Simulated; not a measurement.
**SiCl4 (silicon tetrachloride): HF/cc-pVDZ**

What is the vertical ionisation energy of SiCl4 (silicon tetrachloride) at HF/cc-pVDZ? 

The calculation is run with an electronic-structure code.

43 further runs of the same task are left out: 3 that didn't finish, 40 set aside as unsound or not needed.

**What is known from experiment.**

Silicon tetrachloride is a tetrahedral molecule, described here mainly in the gas phase by values compiled in reference works, which serve for orientation rather than as fine tests. The Si–Cl bond length is 202.0 pm [5].

Photoelectron spectroscopy of the valence shell gives an adiabatic ionisation energy of 11.79 ± 0.01 eV for the 1t₁ orbital [1]. The vertical value for the same orbital is 12.12 ± 0.02 eV [1], which is 0.33 eV higher, so the two should not be interchanged in a comparison. Further vertical energies include 13.03 ± 0.03 eV for 3t₂, 15.27 ± 0.01 eV for 2t₂ and 18.10 ± 0.02 eV for 2a₁ [1].

In the core region, the Si 2p binding energy of the gas is 110.3 eV, also from photoelectron spectroscopy [7]. Spin–orbit coupling, absent from a scalar-relativistic calculation, places 2p₃/₂ roughly 0.2 eV below the weighted mean of the Si 2p level and 2p₁/₂ roughly 0.4 eV above it.

The compiled vibrational frequencies, which probably come from Raman spectra of the liquid, are 150 cm⁻¹ for the doubly degenerate bend, 221 cm⁻¹ for the triply degenerate bend and 424 cm⁻¹ for the symmetric stretch [8]. For the triply degenerate stretch the same compilation gives 608 cm⁻¹ [8], an older value that is low beside the usual gas-phase one near 620 cm⁻¹.

The enthalpy of formation of the gas from the elements is tabulated as −657.0 kJ/mol [2] and as −662.75 kJ/mol [3], a difference of 5.75 kJ/mol. An older compiled value at 298.15 K, −150 ± 1 kcal/mol [4], is about 30 to 35 kJ/mol less negative than these, well outside its stated uncertainty, and is doubtful.

The tabulated mean Si–Cl bond energy is 381 kJ/mol [6], which is low beside the mean of roughly 400 kJ/mol that follows from the first two formation enthalpies above. It is also well below the energy needed to remove the first chlorine atom from SiCl₄ and is not to be compared with a calculated first dissociation energy.

Sources

[1] a printed reference work, on photoelectron ionization energies of small inorganic molecules
[2] a printed reference work, on standard thermodynamic data of inorganic and organic substances
[3] a printed reference work, on thermochemical and exergy tables of inorganic chemicals
[4] a printed reference work, on thermodynamic tables of gaseous halides and elements
[5] a printed reference work, on bond lengths and angles of period 3 molecules
[6] a printed reference work, on properties and production of silicon halides
[7] a printed reference work, on core-level binding energies from photoelectron spectroscopy
[8] a printed reference work, on molecular constants of gaseous chlorine compounds

This is context; the session makes no direct comparison.

## 1. The molecule

The species is SiCl4 (5 atoms), meant as a singlet with charge 0. As SMILES, `Cl[Si](Cl)(Cl)Cl`. Geometry: relaxed at PBE0-D4/def2-TZVP.

Bond lengths: Cl1–Si2 2.021 Å, Si2–Cl3 2.022 Å, Si2–Cl4 2.022 Å, Si2–Cl5 2.021 Å. Angles: Cl1–Si2–Cl3 109.5°, Cl1–Si2–Cl4 109.5°, Cl1–Si2–Cl5 109.5°, Cl3–Si2–Cl4 109.5°, Cl3–Si2–Cl5 109.5°, Cl4–Si2–Cl5 109.5°.

## 2. The energy at HF/cc-pVDZ

The input, in.yaml:

```yaml
crystal:
  periodic: [false, false, false]
  atoms:
    - {symbol: Cl, position_ang: [-0.962600, -0.087600, 1.762300]}
    - {symbol: Si, position_ang: [0.010000, -0.014700, -0.008300]}
    - {symbol: Cl, position_ang: [1.655400, -1.185900, 0.078100]}
    - {symbol: Cl, position_ang: [-1.212100, -0.676900, -1.476100]}
    - {symbol: Cl, position_ang: [0.559300, 1.891400, -0.397500]}
basis:
  gaussian:
    orbitals: cc-pVDZ
hamiltonian:
  xc: hf
accuracy: high
output:
  orbitals: {seedname: orbitals}
```

Started as:

```sh
dft run in.yaml --threads 1 --pin off --max-ram 3480MiB --events-out events.jsonl --progress --plain --runs-dir runs
```

The program printed:

```text
Warning: RAYON_NUM_THREADS=1 ignored (pool sized by the plan → 1); use --threads N
Functional definition: HF
  name "HF"
  exchange = exact_x
  correlation = 0
2011 factors; integrals over basis functions are off by at most 3.0e-9 eV
mean field evaluation 1: about -57880.3147 eV, gradient 2.4e1 eV
mean field evaluation 2: about -57880.7578 eV, gradient 2.5e1 eV
mean field evaluation 4: about -57882.6460 eV, gradient 1.7e0 eV
mean field evaluation 8: about -57882.6898 eV, gradient 3.5e-2 eV
mean field evaluation 16: about -57882.6898 eV, gradient 3.0e-7 eV
mean field -57882.68977649 eV, -2127.1496149898 hartree, gradient 1.9e-8 eV, S^2 0.000000; 0 other end points of the search recorded, 0 dependent functions left out
reference -57882.68977649 eV, -2127.1496149898 hartree; 41, 41 occupied and 49, 49 virtual orbitals, 2011 factors
Total energy: -57882.68977649 eV, -2127.1496149898 hartree
```

It took 3.3 s on 1 thread of Intel Xeon 6975P-C (Granite Rapids), shared host; peak memory 0.34 GiB.

## 3. The doublet cation at the same level

The input, run.yaml:

```yaml
crystal:
  periodic: [false, false, false]
  atoms:
    - {symbol: Cl, position_ang: [-0.962600, -0.087600, 1.762300]}
    - {symbol: Si, position_ang: [0.010000, -0.014700, -0.008300]}
    - {symbol: Cl, position_ang: [1.655400, -1.185900, 0.078100]}
    - {symbol: Cl, position_ang: [-1.212100, -0.676900, -1.476100]}
    - {symbol: Cl, position_ang: [0.559300, 1.891400, -0.397500]}
basis:
  gaussian:
    orbitals: cc-pVDZ
total_charge: 1
hamiltonian:
  xc: hf
output:
  orbitals: {seedname: orbitals}
accuracy: high
magnetization:
  spin_polarized: true
  initial_magnetization: 1
```

Started as:

```sh
dft run run.yaml --threads 1 --pin off --max-ram 3480MiB --events-out events.jsonl --progress --plain --runs-dir runs
```

The program printed (excerpt; [...] marks lines left out):

```text
Warning: RAYON_NUM_THREADS=1 ignored (pool sized by the plan → 1); use --threads N
[... 2 set-up lines as earlier in the session ...]
[...]
2010 factors; integrals over basis functions are off by at most 3.0e-9 eV
[...]
mean field -57870.97420506 eV, -2126.7190756809 hartree, gradient 1.9e-8 eV, S^2 0.759680; 6 other end points of the search recorded, 0 dependent functions left out
reference -57870.97420506 eV, -2126.7190756809 hartree; 41, 40 occupied and 49, 50 virtual orbitals, 2010 factors
Total energy: -57870.97420506 eV, -2126.7190756809 hartree
```

It took 61 s on 1 thread of Intel Xeon 6975P-C (Granite Rapids), shared host; peak memory 0.53 GiB.

## 4. What came out

Level: HF/cc-pVDZ.

| quantity | value |
| --- | --- |
| singlet SiCl4: total energy | -2127.14961 Eh |
| singlet SiCl4: HOMO energy | -12.91 eV |
| singlet SiCl4: LUMO energy | 3.58 eV |
| singlet SiCl4: HOMO–LUMO gap | 16.49 eV |
| doublet cation: total energy | -2126.71908 Eh |
| doublet cation: HOMO energy (highest over α and β) | -17.54 eV |
| doublet cation: LUMO energy (lowest over α and β) | -10.19 eV |
| doublet cation: ⟨S²⟩ | 0.760 |
| vertical ionisation energy (to the doublet cation) | 11.716 eV |

The vertical ionisation energy comes to 11.72 eV (270 kcal/mol). −ε(HOMO) before ionisation, 12.91 eV, is 1.20 eV above this ionisation energy.
